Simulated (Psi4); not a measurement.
# TlCl (SMILES [Cl][Tl]) at wB97X-D/def2-SVP (core potential, sweep point 4)

What is the vertical electron affinity of TlCl at wB97X-D/def2-SVP (core potential, sweep point 4)? Input form: a Python script.

The calculation is run with Psi4 1.11.

4 further runs of the same task are left out: 4 set aside as unsound or not needed.

**Experimental background.**

Thallium monochloride, TlCl, as a free molecule

Gaseous TlCl is a closed-shell diatomic in which thallium(I) keeps its 6s pair and is bound to chlorine by a largely ionic bond. In the $X\,^1\Sigma^+$ ground state, compiled spectroscopic constants give an equilibrium bond length $r_e = 2.485$ Å, a rotational constant $B_e = 0.0914\ \mathrm{cm^{-1}}$ and a harmonic frequency $\omega_e = 283.7\ \mathrm{cm^{-1}}$ [1]. The length and the rotational constant are consistent with each other for $^{205}\mathrm{Tl}^{35}\mathrm{Cl}$.

The polarity of the bond shows in the dipole moment, compiled as $4.44 \pm 0.09$ D [7]; this is an older value, and later measurements give about 4.54 D. It shows also in the $^{35}\mathrm{Cl}$ quadrupole coupling, $eQq/h = -15.8$ MHz from microwave hyperfine structure [6], far smaller in magnitude than in covalent $\mathrm{Cl_2}$. Another compilation gives the same magnitude without regard to sign [5].

For the strength of the bond, reference works give $D_0 = 369\ \mathrm{kJ\,mol^{-1}}$ for $^{205}\mathrm{Tl}^{35}\mathrm{Cl}$ [2], a dissociation energy of $364\ \mathrm{kJ\,mol^{-1}}$ [4], and a rounded 3.8 eV [3], which is compatible with both. Spin-orbit coupling is decisive here: it lowers the free thallium atom by roughly 0.6 eV relative to its multiplet average, so a calculation without it overestimates the dissociation energy by an amount of that order.

In the ultraviolet, the molecule has an absorption maximum at 251.9 nm [3], which is a band position and not an adiabatic excitation energy.

Sources

[1] a printed reference work, on spectroscopic constants of diatomic molecules
[2] a printed reference work, on Group 13 diatomic hydrides and halides
[3] a printed reference work, on molecular absorption spectrometry of diatomic metal halides
[4] a printed reference work, on melting points, boiling points and bond dissociation energies
[5] a printed reference work, on nuclear quadrupole coupling in diatomic halides
[6] a printed reference work, on nuclear quadrupole coupling constants and chemical bonding
[7] a printed reference work, on gas-phase electric dipole moments of inorganic molecules

The runs below aren't set against these values.

### 1 Starting point

TlCl has 2 atoms, charge 0, and is taken as a singlet. SMILES: `[Cl][Tl]`. The bond length is the measured one.

Bond lengths: Cl1–Tl2 2.485 Å.

### 2 A single-point energy at wB97X-D/def2-SVP (core potential, sweep point 4)

run.py

```python
import psi4

psi4.set_memory(1600000000)
psi4.set_num_threads(1)
psi4.set_output_file('psi4.out', False)

geom = psi4.geometry("""
0 1
Cl     0.00000000     0.00000000     0.00000000
Tl     0.00000000     0.00000000     4.69564061
units au
symmetry c1
""")

psi4.set_options({
    'basis': 'def2-SVP',
    'reference': 'rks',
    'puream': True,
    'scf_type': 'pk',
    'dft_radial_points': 50,
    'dft_spherical_points': 194,
})

E = psi4.energy('wb97x-d', molecule=geom)
print(f'total energy {E:.8f} hartree = {E * 27.211386:.5f} eV')
```

On the command line:

```console
$ python run.py
```

psi4.out (excerpt; [...] marks lines left out):

```text
[...]
    !!!  WARNING: ECP capability is in beta. Please check occupations closely.  !!!
[...]
  Running in c1 symmetry.
[...]
  Nuclear repulsion =   76.027965010720877
[...]
  Multiplicity = 1
[...]
  Nalpha       = 19
  Nbeta        = 19
[...]
    Number of basis functions: 44
[...]
   @RKS iter   1:  -632.64366722192426   -1.26538e+00   7.00655e-03 DIIS/ADIIS
[...]
   @RKS iter   7:  -632.70317086607224   -9.43891e-08   9.98352e-07 DIIS
[...]
    Orbital Energies [Eh]
    ---------------------
    Doubly Occupied:
       1A   -101.604680     2A     -9.510962     3A     -7.260776
       4A     -7.257978     5A     -7.257977     6A     -5.121689
       7A     -3.099055     8A     -3.099055     9A     -3.091804
      10A     -0.841978    11A     -0.745112    12A     -0.745109
      13A     -0.739264    14A     -0.739264    15A     -0.731544
      16A     -0.485095    17A     -0.349205    18A     -0.349205
      19A     -0.330031
[...]
  @RKS Final Energy:  -632.70317086607224
   => Energetics <=
    Nuclear Repulsion Energy =             76.0279650107208766
    One-Electron Energy =               -1089.8473861976092394
    Two-Electron Energy =                 411.9928441188097281
    DFT Exchange-Correlation Energy =     -30.8764990110454569
    Empirical Dispersion Energy =          -0.0000947869481980
    VV10 Nonlocal Energy =                  0.0000000000000000
    Total Energy =                       -632.7031708660723552
[...]
 Multipole Moments:
 ------------------------------------------------------------------------------------
     Multipole            Electronic (a.u.)      Nuclear  (a.u.)        Total (a.u.)
 ------------------------------------------------------------------------------------
 L = 1.  Multiply by 2.5417464519 to convert [e a0] to [Debye]
 Dipole X            :         -0.0000003            0.0000000           -0.0000003
 Dipole Y            :          0.0000000            0.0000000            0.0000000
 Dipole Z            :         55.4073582          -53.8212269            1.5861313
 Magnitude           :                                                    1.5861313
[...]
```

On the terminal:

```text
total energy -632.70317087 hartree = -17216.73021 eV
```

It took 1.9 s on 1 thread of Intel Xeon 6975P-C (Granite Rapids), shared host; peak memory 0.22 GiB.

### 3 The doublet anion

job.py

```python
import psi4

psi4.set_memory('1600 MB')
psi4.set_num_threads(1)
psi4.core.set_output_file('cltl.out', False)

geom = psi4.geometry("""
-1 2
Cl     0.00000000     0.00000000     0.00000000
Tl     0.00000000     0.00000000     4.69564061
units bohr
symmetry c1
""")

options = {'basis': 'def2-SVP', 'reference': 'uks', 'puream': True, 'scf_type': 'pk', 'dft_radial_points': 50, 'dft_spherical_points': 194, 'maxiter': 150}
psi4.set_options(options)

energy_value = psi4.energy('wb97x-d')
print(f'total energy {energy_value:.8f} hartree = {energy_value * 27.211386:.5f} eV')
for k, v in sorted(psi4.core.scalar_variables().items()):
    print(f'{k:45s} {v:18.10f}')
```

On the command line:

```console
$ python job.py
```

cltl.out (excerpt; [...] marks lines left out):

```text
[...]
    !!!  WARNING: ECP capability is in beta. Please check occupations closely.  !!!
[...]
  Running in c1 symmetry.
[...]
  Nuclear repulsion =   76.027965010720877
[...]
  Multiplicity = 2
[...]
  Nalpha       = 20
  Nbeta        = 19
[...]
    Number of basis functions: 44
[...]
   @UKS iter   1:  -632.59640431151524   -1.21812e+00   8.40428e-03 ADIIS/DIIS
[...]
   @UKS iter   8:  -632.69472177513876   -1.05319e-07   8.10563e-07 DIIS
[...]
   @S^2 Observed:                7.511556712E-01
[...]
    Orbital Energies [Eh]
    ---------------------
    Alpha Occupied:
       1A   -101.411058     2A     -9.317779     3A     -7.067493
       4A     -7.065340     5A     -7.064847     6A     -4.891621
       7A     -2.870510     8A     -2.864326     9A     -2.862101
      10A     -0.650931    11A     -0.513453    12A     -0.513319
      13A     -0.510194    14A     -0.505324    15A     -0.503572
      16A     -0.279333    17A     -0.167148    18A     -0.165823
      19A     -0.135586    20A      0.020080
    Alpha Virtual:
      21A      0.181661    22A      0.240612    23A      0.399263
      24A      0.424057    25A      0.424540    26A      0.454512
[...]
  @UKS Final Energy:  -632.69472177513876
   => Energetics <=
    Nuclear Repulsion Energy =             76.0279650107208766
    One-Electron Energy =               -1097.8579989732361355
    Two-Electron Energy =                 420.0889429670215804
    DFT Exchange-Correlation Energy =     -30.9535359926968106
    Empirical Dispersion Energy =          -0.0000947869481980
    VV10 Nonlocal Energy =                  0.0000000000000000
    Total Energy =                       -632.6947217751387598
[...]
 Multipole Moments:
 ------------------------------------------------------------------------------------
     Multipole            Electronic (a.u.)      Nuclear  (a.u.)        Total (a.u.)
 ------------------------------------------------------------------------------------
 L = 1.  Multiply by 2.5417464519 to convert [e a0] to [Debye]
 Dipole X            :         -0.0000004            0.0000000           -0.0000004
 Dipole Y            :         -0.0000003            0.0000000           -0.0000003
 Dipole Z            :         54.9889346          -53.8212269            1.1677077
 Magnitude           :                                                    1.1677077
[...]
```

The script printed:

```text
total energy -632.69472178 hartree = -17216.50029 eV
CURRENT ENERGY                                   -632.6947217751
CURRENT REFERENCE ENERGY                         -632.6947217751
DD SOLVATION ENERGY                                 0.0000000000
DFT FUNCTIONAL TOTAL ENERGY                      -632.6946269882
DFT TOTAL ENERGY                                 -632.6947217751
DFT VV10 ENERGY                                     0.0000000000
DFT XC ENERGY                                     -30.9535359927
DISPERSION CORRECTION ENERGY                       -0.0000947869
GRID ELECTRONS ALPHA                               19.9999976343
GRID ELECTRONS BETA                                18.9999958637
GRID ELECTRONS TOTAL                               38.9999934979
NUCLEAR REPULSION ENERGY                           76.0279650107
ONE-ELECTRON ENERGY                             -1097.8579989732
PCM POLARIZATION ENERGY                             0.0000000000
PE ENERGY                                           0.0000000000
SCF ITERATION ENERGY                             -632.6947217751
SCF ITERATIONS                                      8.0000000000
SCF TOTAL ENERGY                                 -632.6947217751
TWO-ELECTRON ENERGY                               420.0889429670
WB97X-D DISPERSION CORRECTION ENERGY               -0.0000947869
XC GRID RADIAL POINTS                              50.0000000000
XC GRID SPHERICAL POINTS                          194.0000000000
XC GRID TOTAL POINTS                            18049.0000000000
```

Wall time 1.9 s (1 thread of Intel Xeon 6975P-C (Granite Rapids), shared host); peak memory 0.22 GiB.

### 4 Summary of results

Level: wB97X-D/def2-SVP (core potential, sweep point 4).

```
                                         quantity          value
                       singlet TlCl: total energy  -632.70317 Eh
                      singlet TlCl: dipole moment         4.03 D
                        singlet TlCl: HOMO energy       -8.98 eV
                        singlet TlCl: LUMO energy       -0.08 eV
                      singlet TlCl: HOMO–LUMO gap        8.90 eV
                  singlet TlCl: dispersion energy   -0.25 kJ/mol
                      doublet anion: total energy  -632.69472 Eh
doublet anion: HOMO energy (highest over α and β)        0.55 eV
 doublet anion: LUMO energy (lowest over α and β)        4.91 eV
                 doublet anion: dispersion energy   -0.25 kJ/mol
                              doublet anion: ⟨S²⟩          0.751
vertical electron affinity (to the doublet anion)      -0.230 eV
```

In words: The anion lies 0.23 eV (22.2 kJ/mol) above the neutral: the electron isn't bound at this level, and such a value depends on the basis. Without diffuse functions anions come out too high. The HOMO (doublet anion) lies at positive energy, 0.55 eV; only total energies tell whether the electron is bound.
